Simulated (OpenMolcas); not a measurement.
**NClO (nitrosyl chloride): levels of theory compared**

We compute a comparison of 6 runs (HF/STO-3G, B2PLYP/STO-3G, PBE0/STO-3G, SVWN5/STO-3G, r2SCAN/STO-3G, CISD/STO-3G) of NClO (nitrosyl chloride). 

Program for the calculation: OpenMolcas 26.06.

2 further runs of the same task are left out: 1 for a known fault of the program, 1 set aside as unsound or not needed.

**What is known from experiment.**

Nitrosyl chloride is a bent triatomic molecule in which nitrogen is the central atom, bonded to oxygen and to chlorine. The properties below refer to the gas and are compiled values from reference works.

The Cl–N–O angle is 113.3° in the r0 structure, which is an effective geometry for the ground vibrational level [6]. The rotational constants of that level are A0 = 2.849 cm⁻¹, B0 = 0.191 cm⁻¹ and C0 = 0.179 cm⁻¹ [6]. Since B0 and C0 differ by only 0.012 cm⁻¹ while A0 is some fifteen times larger, the molecule is a near-prolate asymmetric top. Its total dipole moment is 1.9 D [5], and its first ionisation energy is 10.87 ± 0.01 eV [4].

The enthalpy of formation of the gas from the elements is 51.71 kJ/mol at 298.15 K [1]; a second work lists the standard value as 51.7 kJ/mol [3]. For the ideal gas at 0 K it is 12.83 ± 0.2 kcal/mol [2], or about 54 kJ/mol. The difference of about 2 kJ/mol between the two temperatures is in line with the heat contents involved, as the elements together take up slightly more heat on warming than the compound does. Zero-point motion makes the 0 K enthalpy higher, by roughly 0.7 kcal/mol, than the static energy difference between the molecule and its elements.

Sources

[1] a printed reference work, on standard thermodynamic data of inorganic substances
[2] a printed reference work, on enthalpies of formation of small gas molecules
[3] a printed reference work, on standard thermodynamic properties of inorganic substances
[4] a printed reference work, on gas-phase ionization energies and ion thermochemistry of chlorine compounds
[5] a printed reference work, on dielectric and surface properties of inorganic substances
[6] a printed reference work, on rotational constants and geometry of small molecules

The runs below aren't set against these values.

## 1. The system as given

NClO: 3 atoms, total charge 0, spin state singlet. As SMILES, `O=NCl`. The coordinates come from a GFN2-xTB relaxation.

Bond lengths: O1–N2 1.163 Å, N2–Cl3 1.793 Å. Angles: O1–N2–Cl3 115.6°.

## 2. The energy at HF/STO-3G (run 1)

Input file mol.input:

```
&GATEWAY
BasLib=$CurrDir
Coord
3
angstrom
O        0.995450      -0.326040       0.512650
N        0.005860      -0.551390      -0.056070
Cl      -1.001310       0.877440      -0.456580
Basis=STO-3G
Group=NoSym
&SEWARD
&SCF
Thresholds=1e-10 1e-07 1e-07 1e-05
PrOrbitals=1 1
```

The basis set STO-3G is read from a file made from the Basis Set Exchange's data (not shown).

Launch:

```
export MOLCAS_MEM=1860
pymolcas mol.input > mol.log
```

What it wrote:

```text
--- Start Module: gateway ---
[...]
--- Stop Module: gateway /rc=_RC_ALL_IS_WELL_ ---
--- Start Module: seward ---
[...]
      Basis functions           19
--- Stop Module: seward /rc=_RC_ALL_IS_WELL_ ---
--- Start Module: scf ---
[...]
       Convergence after  14 Iterations
[...]
::    Total SCF energy                               -582.0665093237
[...]
      Total spin, S                                     0.0000000000
[...]
      Total electronic charge=   32.000000
      Total            charge=   -0.000000
[...]
      Dipole Moment (debye):
      Origin of the operator (angstrom)=   -0.2926    0.2732   -0.1316
                   X=  1.0688E+00               Y= -6.7432E-01               Z=  5.1554E-01           Total=  1.3648E+00
      Quadrupole Moment (debye*angstrom):
[...]
--- Stop Module: scf /rc=_RC_ALL_IS_WELL_ ---
[...]
```

Run time: 1.4 s. Hardware: 1 thread of Arm Neoverse V2, shared host; peak memory 0.37 GiB.

## 3. A single-point energy at B2PLYP/STO-3G (run 2)

Input file mol.input:

```
&GATEWAY
  BasLib=$CurrDir
  Coord
  3
  angstrom
  O        0.995450      -0.326040       0.512650
  N        0.005860      -0.551390      -0.056070
  Cl      -1.001310       0.877440      -0.456580
  Basis=STO-3G
  Group=NoSym

&SEWARD
  GridInput
  Grid=UltraFine
  End of Grid

&SCF
  KSDFT=B2PLYP_SCF
  Thresholds=1e-10 1e-07 1e-07 1e-05
  PrOrbitals=1 1

&MBPT2
  Frozen=7
```

The basis set STO-3G is read from a file made from the Basis Set Exchange's data (not shown).

Launch:

```
export MOLCAS_MEM=1860
pymolcas mol.input > mol.log
```

What it wrote:

```text
--- Start Module: gateway ---
[...]
--- Stop Module: gateway /rc=_RC_ALL_IS_WELL_ ---
[...]
      Basis functions           19
[...]
--- Start Module: scf ---
[...]
       Convergence after  14 Iterations
[...]
::    Total KS-DFT energy                            -582.9315655235
[...]
      Total spin, S                                     0.0000000000
[...]
      Total electronic charge=   32.000000
      Total            charge=   -0.000000
[...]
      Dipole Moment (debye):
      Origin of the operator (angstrom)=   -0.2926    0.2732   -0.1316
                   X=  1.1066E+00               Y= -6.4501E-01               Z=  5.3951E-01           Total=  1.3898E+00
      Quadrupole Moment (debye*angstrom):
[...]
--- Stop Module: scf /rc=_RC_ALL_IS_WELL_ ---
[...]
--- Start Module: mbpt2 ---
[...]
 ###    WARNING: MP2 implementation intended for RHF references only         ###
 ###############################################################################
MBPT2 WARNING: Reference function according to RunFile:KS-DFT
I'll assume you know what you're doing and continue
WARNING!
Default frozen orbitals as non valence orbitals is overwritten by user input.
Default values:   7
[...]
       Reference weight ( Cref**2 )         =        0.86540
::    Total MBPT2 energy                             -583.1381427358
[...]
      Total MBPT2 calculations                           0.03      0.04
--- Stop Module: mbpt2 /rc=_RC_ALL_IS_WELL_ ---
[...]
```

Run time: 2.9 s. Hardware: 1 thread of Arm Neoverse V2, shared host; peak memory 0.37 GiB.

Runs 3 to 5 aren't shown in full; the table further down has their settings and results.

## 4. A single-point energy at CISD/STO-3G (run 6)

Input file mol.input:

```
>>> EXPORT MOLCAS_PRINT=2
&GATEWAY
BasLib=$CurrDir
Coord
3
angstrom
O        0.995450      -0.326040       0.512650
N        0.005860      -0.551390      -0.056070
Cl      -1.001310       0.877440      -0.456580
Basis=STO-3G
Group=NoSym
&SEWARD
&SCF
Thresholds=1e-10 1e-07 1e-07 1e-05
PrOrbitals=1 1
&MOTRA
Frozen=7
&GUGA
Electrons=18
Spin=1
Inactive=9
Active=0
CIAll=1
&CPF
SDCI
```

The basis set STO-3G is read from a file made from the Basis Set Exchange's data (not shown).

Launch:

```
export MOLCAS_MEM=1860
pymolcas mol.input > mol.log
```

What it wrote:

```text
--- Start Module: gateway ---
[...]
--- Stop Module: gateway /rc=_RC_ALL_IS_WELL_ ---
[...]
      Basis functions           19
[...]
       Convergence after  14 Iterations
[...]
::    Total SCF energy                               -582.0665093237
[...]
      Total spin, S                                     0.0000000000
[...]
      *** WARNING: Default frozen orbitals is overwritten by user input.
      *** Default values:   7
[...]
--- Start Module: guga ---
[...]
--- Stop Module: guga /rc=_RC_ALL_IS_WELL_ ---
--- Start Module: cpf ---
[...]
      Active orbitals                            0       0
[...]
      Spin quantum number                      0.0
[...]
     FINAL CI ENERGY          -582.21898080
     FINAL CORRELATION ENERGY   -0.15247148  REFERENCE ENERGY    -582.06650932
[...]
     REL. CI ENERGY           -582.21898080
[...]
      Total electronic charge=   32.000000
      Total            charge=   -0.000000
[...]
      Dipole Moment (debye):
      Origin of the operator (angstrom)=   -0.2926    0.2732   -0.1316
                   X=  1.3933E+00               Y= -7.2737E-01               Z=  6.8842E-01           Total=  1.7159E+00
      Quadrupole Moment (debye*angstrom):
[...]
--- Stop Module: cpf /rc=_RC_ALL_IS_WELL_ ---
[...]
```

Run time: 1.5 s. Hardware: 1 thread of Arm Neoverse V2, shared host; peak memory 0.37 GiB.

## 5. All runs side by side

| run | level | frozen core orbitals | integration grid | energy (Eh) | dipole moment (D) of the reference | HOMO energy (eV) | LUMO energy (eV) | wall time |
| --- | --- | --- | --- | --- | --- | --- | --- | --- |
| 1 | HF/STO-3G | – | – | -582.066509 | 1.36 | -9.80 | 4.31 | 1.4 s |
| 2 | B2PLYP/STO-3G | 7 | UltraFine | -582.987341 | 1.39 | -7.47 | 0.87 | 2.9 s |
| 3 | PBE0/STO-3G | – | UltraFine | -583.065621 | 1.42 | -6.11 | -1.05 | 2.8 s |
| 4 | SVWN5/STO-3G | – | UltraFine | -580.823376 | 1.34 | -4.42 | -2.18 | 2.6 s |
| 5 | r2SCAN/STO-3G | – | UltraFine | -583.278355 | 1.36 | -4.91 | -2.16 | 3.6 s |
| 6 | CISD/STO-3G | 7 | – | -582.218981 | 1.36 | -9.80 | 4.31 | 1.5 s |

## 6. Outcome

```
                                          quantity          value
                               run 6: total energy  -582.21898 Eh
         run 6: dipole moment (mean-field density)         1.36 D
        run 6: HOMO energy (Hartree–Fock orbitals)       -9.80 eV
        run 6: LUMO energy (Hartree–Fock orbitals)        4.31 eV
      run 6: HOMO–LUMO gap (Hartree–Fock orbitals)       14.11 eV
run 6: correlation energy (7 core orbitals frozen)     -152.5 mEh
```

What this shows: Over runs 1, 2, 3, 4, 5 the dipole moment (its size) runs from 1.34 D (SVWN5/STO-3G) to 1.42 D (PBE0/STO-3G). Over runs 1, 2, 3, 4, 5 the HOMO–LUMO gap runs from 2.25 eV (SVWN5/STO-3G) to 14.11 eV (HF/STO-3G). Exact exchange widens orbital gaps. For B2PLYP the log adds the whole second-order term; the table takes 0.27 of it, as the functional is defined. Totals of different functionals can't be ranked against each other. In runs 1, 2, 3, 4, 5, 6 the basis is minimal, so the values are rough. All runs together took 15 s, the longest 3.6 s.
